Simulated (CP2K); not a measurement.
# SbH3 (stibine): O3LYP-D3(BJ)/jorge-DZP-DKH (DKH2, ngrids 4, ri exchange RHO)

Aim: the vertical singlet–triplet gap of SbH3 (stibine) at O3LYP-D3(BJ)/jorge-DZP-DKH (DKH2, ngrids 4, ri exchange RHO), from 2 runs. 

Program for the calculation: CP2K 2026.2.

5 further runs of the same task are left out: 2 that didn't finish, 3 set aside as unsound or not needed. Runs told in other sessions of the task aren't counted.

**Experimental background.**

The values are for the gas and come from reference works. The best established concern the shape of the molecule, a threefold-symmetric pyramid with bond angles close to 90°. Microwave spectroscopy gives an Sb–H bond length of 1.704 Å and an H–Sb–H angle of 91.6° [6]. Other compiled bond lengths are 1.7073 ± 0.0025 Å [5] and, as an effective ground-state (r₀) length, 1.71 Å [4]. Other compiled angles are 91.5° [9] and 91.7° [8]. Among these values the lengths span 0.006 Å and the angles 0.2°. The compiled rotational constant is 2.94 cm⁻¹ [4]. It fits this geometry if it refers to rotation about an axis perpendicular to the threefold axis; the constant about the threefold axis itself would be near 2.8 cm⁻¹.

The four fundamentals are equally well placed. Infrared/Raman spectroscopy of the gas puts the symmetric Sb–H stretch ν₁ at 1891 cm⁻¹ and the degenerate stretch ν₃ at 1894 cm⁻¹, so the two nearly coincide [12]. The same source gives 782 cm⁻¹ for the symmetric deformation ν₂ and 831 cm⁻¹ for the degenerate deformation ν₄ [12]. The compiled values 781.5 and 830.9 cm⁻¹ [10] are the same to within rounding. In SbD₃, ν₄ falls to 593 cm⁻¹ [11], lower by a factor of about 1.4, as expected for a motion carried almost wholly by the light atoms.

The first ionisation energy is 9.54 ± 0.03 eV [7], and the ultraviolet absorption has a maximum at 197 nm [13], or about 6.3 eV. The bond dissociation energy for H₂Sb–H is given as 288.3 kJ/mol [13]; the source heads it as a well depth, but it appears to be a dissociation enthalpy near 298 K. Against a static calculation, anharmonicity places the observed stretching fundamentals some 70 cm⁻¹ below the harmonic wavenumbers, and zero-point energy places the H₂Sb–H dissociation energy at 0 K roughly 20 kJ/mol below the well depth; the enthalpy at 298 K lies roughly 6 kJ/mol above the 0 K value.

The electric dipole moment is small. A compiled value of 0.116 D goes back to work of 1951 [15], and the 0.12 D given elsewhere [14] agrees with it to two figures.

The nuclear quadrupole coupling constants e²Qq are also old, from work of 1955. For SbH₃ they are 458.7 ± 0.8 MHz for ¹²¹Sb and 586.0 ± 0.8 MHz for ¹²³Sb [15]. For SbD₃ they are 465.4 ± 0.8 and 592.8 ± 0.8 MHz [15]. Deuteration thus raises the constant by nearly 7 MHz for either nucleus, well beyond the quoted uncertainties. In both species the ¹²³Sb constant is larger by rather more than a quarter, in keeping with the larger quadrupole moment of that nucleus.

The least settled quantity here is the enthalpy of formation of the gas from the elements. The compiled values of 34.681 kcal/mol at 298.15 K [1] and 145.11 kJ/mol [3] are the same figure in different units. Another compiled value at 298.15 K is 34 kcal/mol [2], lower by about 0.7 kcal/mol, which is more than rounding explains.

Sources

[1] a printed reference work, on standard thermochemical properties of inorganic compounds
[2] a printed reference work, on standard thermodynamic data of elements and inorganic compounds
[3] a printed reference work, on standard thermodynamic data of inorganic and small organic substances
[4] a printed reference work, on rotational constants and geometries of four-atomic molecules
[5] a printed reference work, on bonding and structure of organoarsenic and organoantimony compounds
[6] a printed reference work, on gas-phase molecular structures of inorganic molecules
[7] a printed reference work, on ionisation energies of gas-phase atoms and small molecules
[8] a printed reference work, on bond lengths and angles of gas-phase molecules
[9] a printed reference work, on XH stretching frequencies of simple hydrides
[10] a printed reference work, on vibrational frequencies and rotational constants of small molecules
[11] a printed reference work, on vibrational frequencies of pyramidal XH3 molecules
[12] a printed reference work, on spectroscopy and analysis of organoarsenic and related compounds
[13] a printed reference work, on structure and properties of AH3 type molecules
[14] a printed reference work, on dielectric and dipole properties of inorganic substances
[15] a printed reference work, on properties of arsenic, antimony and bismuth trihydrides

This is context; the session makes no direct comparison.

## 1. The system as given

The species is SbH3 (4 atoms), meant as a singlet with charge 0. As SMILES, `[SbH3]`. The coordinates come from a PBE0-D4/def2-TZVP relaxation.

Bond lengths: Sb1–H2 1.707 Å, Sb1–H3 1.707 Å, Sb1–H4 1.707 Å. Angles: H2–Sb1–H3 91.4°, H2–Sb1–H4 91.4°, H3–Sb1–H4 91.4°.

## 2. The energy at O3LYP-D3(BJ)/jorge-DZP-DKH (DKH2, ngrids 4, ri exchange RHO)

calc.inp reads:

```
&FORCE_EVAL
  METHOD QS
  &DFT
    BASIS_SET_FILE_NAME ./jorge_dzp_dkh.basis
    POTENTIAL_FILE_NAME POTENTIAL
    AUTO_BASIS RI_HFX MEDIUM
    CHARGE 0
    MULTIPLICITY 1
    ! Quickstep
    &QS
      METHOD GAPW
      EPS_DEFAULT 1.0E-10
    &END QS
    ! real-space grids
    &MGRID
      CUTOFF 320
      REL_CUTOFF 40
      NGRIDS 4
    &END MGRID
    ! no periodic images
    &POISSON
      PERIODIC NONE
      POISSON_SOLVER MULTIPOLE
    &END POISSON
    &SCF
      SCF_GUESS ATOMIC
      EPS_SCF 1.0E-07
      MAX_SCF 150
      ADDED_MOS 3
      &DIAGONALIZATION
        ALGORITHM STANDARD
      &END DIAGONALIZATION
      &MIXING
        METHOD DIRECT_P_MIXING
        ALPHA 0.4
      &END MIXING
    &END SCF
    ! functional
    &XC
      &XC_FUNCTIONAL
        &HYB_GGA_XC_O3LYP
        &END HYB_GGA_XC_O3LYP
      &END XC_FUNCTIONAL
      ! exact exchange
      &HF
        FRACTION 0.1161
        &SCREENING
          EPS_SCHWARZ 1.0E-09
          SCREEN_ON_INITIAL_P F
        &END SCREENING
        &INTERACTION_POTENTIAL
          POTENTIAL_TYPE COULOMB
        &END INTERACTION_POTENTIAL
        &MEMORY
          MAX_MEMORY 1050
        &END MEMORY
        &RI
          RI_FLAVOR RHO
        &END RI
      &END HF
      &VDW_POTENTIAL
        POTENTIAL_TYPE PAIR_POTENTIAL
        &PAIR_POTENTIAL
          TYPE DFTD3(BJ)
          PARAMETER_FILE_NAME dftd3.dat
          REFERENCE_FUNCTIONAL O3LYP
          R_CUTOFF 15
        &END PAIR_POTENTIAL
      &END VDW_POTENTIAL
    &END XC
    &RELATIVISTIC
      METHOD DKH
      DKH_ORDER 2
      TRANSFORMATION ATOM
      POTENTIAL FULL
    &END RELATIVISTIC
    ! extra output
    &PRINT
      &MOMENTS
        PERIODIC F
        REFERENCE COM
        MAX_MOMENT 1
      &END MOMENTS
      &MO ON
        ENERGIES T
        OCCUPATION_NUMBERS T
        NDIGITS 6
        &EACH
          QS_SCF 0
        &END EACH
        ADD_LAST NUMERIC
      &END MO
      &HIRSHFELD OFF
      &END HIRSHFELD
    &END PRINT
  &END DFT
  &SUBSYS
    ! box in angstrom
    &CELL
      ABC [angstrom] 8.9 9.2 8.9
      PERIODIC NONE
    &END CELL
    &COORD
      Sb     0.456300    -0.309800    -0.464500
      H      0.843900     0.072200     1.153900
      H     -1.039100    -0.984400     0.008900
      H     -0.261000     1.221900    -0.698300
    &END COORD
    &TOPOLOGY
      &CENTER_COORDINATES
      &END CENTER_COORDINATES
    &END TOPOLOGY
    &KIND Sb
      BASIS_SET jorge-DZP-DKH
      POTENTIAL ALL
      &POTENTIAL
        10 21 20
        0.50000000 0
      &END POTENTIAL
    &END KIND
    &KIND H
      BASIS_SET jorge-DZP-DKH
      POTENTIAL ALL
    &END KIND
  &END SUBSYS
&END FORCE_EVAL

&GLOBAL
  PROJECT calc
  RUN_TYPE ENERGY
  PRINT_LEVEL MEDIUM
&END GLOBAL
```

Run with:

```sh
$ OMP_NUM_THREADS=1 cp2k.psmp -i calc.inp > calc.out 2>&1
```

The log of the run:

```text
CP2K| version string:                                       CP2K version 2026.2
[...]
 GLOBAL| Method name                                                        CP2K
[...]
 GLOBAL| Run type                                                         ENERGY
[...]
 DFT| Spin restricted Kohn-Sham (RKS) calculation                            RKS
 DFT| Multiplicity                                                             1
[...]
 DFT| Charge                                                                   0
[...]
 FUNCTIONAL| HYB_GGA_XC_O3LYP:
[...]
 QS| Method:                                                                GAPW
[...]
 QS| Density cutoff [a.u.]:                                                160.0
[...]
 QS| Relative density cutoff [a.u.]:                                        20.0
[...]
                             - Atoms:                                          4
[...]
                             - Spherical basis functions:                     63
[...]
 Number of electrons:                                                         54
[...]
     1 P_Mix/Diag. 0.40E+00    1.6     1.13122924     -6375.7339884423 -6.38E+03
[...]
    17 DIIS/Diag.  0.12E-08    1.1     0.00000005     -6418.5288159753  1.78E-09
  *** SCF run converged in    17 steps ***
[...]
  Overlap energy of the core charge distribution:               0.00000009850326
  Self energy of the core charge distribution:              -1471.68852868432259
  Core Hamiltonian energy:                                  -5586.70927839193246
  Hartree energy:                                             383.67381654821810
  Exchange-correlation energy:                                -23.76759152206436
  Hartree-Fock Exchange energy:                               -19.44705785947153
  Dispersion energy:                                           -0.00350674004238
[...]
                     Mulliken Population Analysis
 #  Atom  Element  Kind  Atomic population                           Net charge
       1     Sb       1         50.684413                              0.315587
       2     H        2          1.104788                             -0.104788
       3     H        2          1.104944                             -0.104944
       4     H        2          1.105856                             -0.105856
 # Total charge                             54.000000                 -0.000000
[...]
  Dipole moment [Debye]
    X= -0.3142937E-02 Y= -0.1649586E-02 Z=  0.8709614E-02  Total=      0.0094051
 ENERGY| Total FORCE_EVAL ( QS ) energy [hartree]          -6418.528815975335419
[...]
```

It took 20 s on 1 thread of Arm Neoverse V1, shared host; peak memory 0.73 GiB.

## 3. The triplet, same level

qs.inp reads:

```
&GLOBAL
  PROJECT_NAME qs
  RUN_TYPE ENERGY
  PRINT_LEVEL MEDIUM
&END GLOBAL
&FORCE_EVAL
  METHOD Quickstep
  &DFT
    BASIS_SET_FILE_NAME ./jorge_dzp_dkh.basis
    POTENTIAL_FILE_NAME POTENTIAL
    AUTO_BASIS RI_HFX MEDIUM
    MULTIPLICITY 3
    LSD T
    # Quickstep
    &QS
      METHOD GAPW
      EPS_DEFAULT 1.0E-10
    &END QS
    &MGRID
      CUTOFF 320
      REL_CUTOFF 40
      NGRIDS 4
    &END MGRID
    # cluster boundary conditions
    &POISSON
      PERIODIC NONE
      POISSON_SOLVER MULTIPOLE
    &END POISSON
    # SCF settings
    &SCF
      SCF_GUESS ATOMIC
      EPS_SCF 1.0E-05
      MAX_SCF 40
      &OT
        MINIMIZER CG
        PRECONDITIONER FULL_ALL
      &END OT
      &OUTER_SCF
        EPS_SCF 1.0E-05
        MAX_SCF 5
      &END OUTER_SCF
    &END SCF
    # functional
    &XC
      &XC_FUNCTIONAL
        &HYB_GGA_XC_O3LYP
        &END HYB_GGA_XC_O3LYP
      &END XC_FUNCTIONAL
      &HF
        FRACTION 0.1161
        &SCREENING
          EPS_SCHWARZ 1.0E-09
        &END SCREENING
        &MEMORY
          MAX_MEMORY 1050
        &END MEMORY
        &RI
          RI_FLAVOR RHO
        &END RI
      &END HF
      &VDW_POTENTIAL
        POTENTIAL_TYPE PAIR_POTENTIAL
        &PAIR_POTENTIAL
          TYPE DFTD3(BJ)
          PARAMETER_FILE_NAME dftd3.dat
          REFERENCE_FUNCTIONAL O3LYP
          R_CUTOFF 15
        &END PAIR_POTENTIAL
      &END VDW_POTENTIAL
    &END XC
    &RELATIVISTIC
      METHOD DKH
      DKH_ORDER 2
      TRANSFORMATION ATOM
      POTENTIAL FULL
    &END RELATIVISTIC
    &PRINT
      &MOMENTS
        PERIODIC F
        REFERENCE COM
        MAX_MOMENT 1
      &END MOMENTS
      &MO_CUBES
        NLUMO 2
        NHOMO -1
        WRITE_CUBE F
      &END MO_CUBES
      &HIRSHFELD OFF
      &END HIRSHFELD
    &END PRINT
  &END DFT
  # atoms, cell and kinds
  &SUBSYS
    &CELL
      ABC 8.9 9.2 8.9
      PERIODIC NONE
    &END CELL
    &COORD
      Sb     0.456300    -0.309800    -0.464500
      H      0.843900     0.072200     1.153900
      H     -1.039100    -0.984400     0.008900
      H     -0.261000     1.221900    -0.698300
    &END COORD
    &TOPOLOGY
      &CENTER_COORDINATES
      &END CENTER_COORDINATES
    &END TOPOLOGY
    &KIND Sb
      BASIS_SET jorge-DZP-DKH
      POTENTIAL ALL
      &POTENTIAL
        10 21 20
        0.50000000 0
      &END POTENTIAL
    &END KIND
    &KIND H
      BASIS_SET jorge-DZP-DKH
      POTENTIAL ALL
    &END KIND
  &END SUBSYS
&END FORCE_EVAL
```

Run with:

```sh
$ OMP_NUM_THREADS=1 cp2k.psmp -i qs.inp > qs.out 2>&1
```

The log of the run, cut to the lines that bear on the results:

```text
CP2K| version string:                                       CP2K version 2026.2
[...]
 GLOBAL| Method name                                                        CP2K
[...]
 GLOBAL| Run type                                                         ENERGY
[...]
 DFT| Spin unrestricted (spin-polarized) Kohn-Sham calculation               UKS
 DFT| Multiplicity                                                             3
[...]
 DFT| Charge                                                                   0
[...]
 FUNCTIONAL| HYB_GGA_XC_O3LYP:
[...]
 QS| Method:                                                                GAPW
[...]
 QS| Density cutoff [a.u.]:                                                160.0
[...]
 QS| Relative density cutoff [a.u.]:                                        20.0
[...]
                             - Atoms:                                          4
[...]
                             - Spherical basis functions:                     63
[...]
 Number of electrons:                                                         28
[...]
     1 OT CG       0.15E+00    2.5     0.36741524     -6297.2280210489 -6.30E+03
[...]
    21 OT CG       0.37E+00    2.0     0.00000988     -6418.3326693863 -2.63E-07
  *** SCF run converged in    21 steps ***
[...]
  Overlap energy of the core charge distribution:               0.00000009850326
  Self energy of the core charge distribution:              -1471.68852868432259
  Core Hamiltonian energy:                                  -5586.54494793816866
  Hartree energy:                                             383.68893539115510
  Exchange-correlation energy:                                -23.72113018749348
  Hartree-Fock Exchange energy:                               -19.44585534985941
  Dispersion energy:                                           -0.00350674004238
[...]
                     Mulliken Population Analysis
 #  Atom  Element  Kind  Atomic population (alpha,beta) Net charge  Spin moment
       1     Sb       1        26.050437    24.612877     0.336685     1.437560
       2     H        2         0.571612     0.515783    -0.087395     0.055829
       3     H        2         0.810171     0.354500    -0.164671     0.455672
[...]
  Dipole moment [Debye]
    X=  0.3629165E+00 Y= -0.1451137E+00 Z= -0.3120844E+00  Total=      0.5001630
[...]
 HOMO - LUMO gap [eV] :    2.688938
 ENERGY| Total FORCE_EVAL ( QS ) energy [hartree]          -6418.332669386307316
[...]
```

It took 3.5 min on 1 thread of Arm Neoverse V1, shared host; peak memory 0.85 GiB.

## 4. What came out

At O3LYP-D3(BJ)/jorge-DZP-DKH (DKH2, ngrids 4, ri exchange RHO):

| quantity | value |
| --- | --- |
| singlet: total energy | -6418.52882 Eh |
| singlet: dipole moment | 0.01 D |
| singlet: HOMO energy | -6.86 eV |
| singlet: LUMO energy | -0.22 eV |
| singlet: HOMO–LUMO gap | 6.65 eV |
| singlet: dispersion energy | -9.21 kJ/mol |
| triplet: total energy | -6418.33267 Eh |
| triplet: dipole moment | 0.50 D |
| triplet: HOMO energy (highest over α and β) | -1.87 eV |
| triplet: dispersion energy | -9.21 kJ/mol |
| triplet: ⟨S²⟩ | 2.004 |
| vertical energy of the triplet above the singlet | 5.337 eV |

At this shape the triplet lies 5.34 eV (515 kJ/mol) above the singlet.
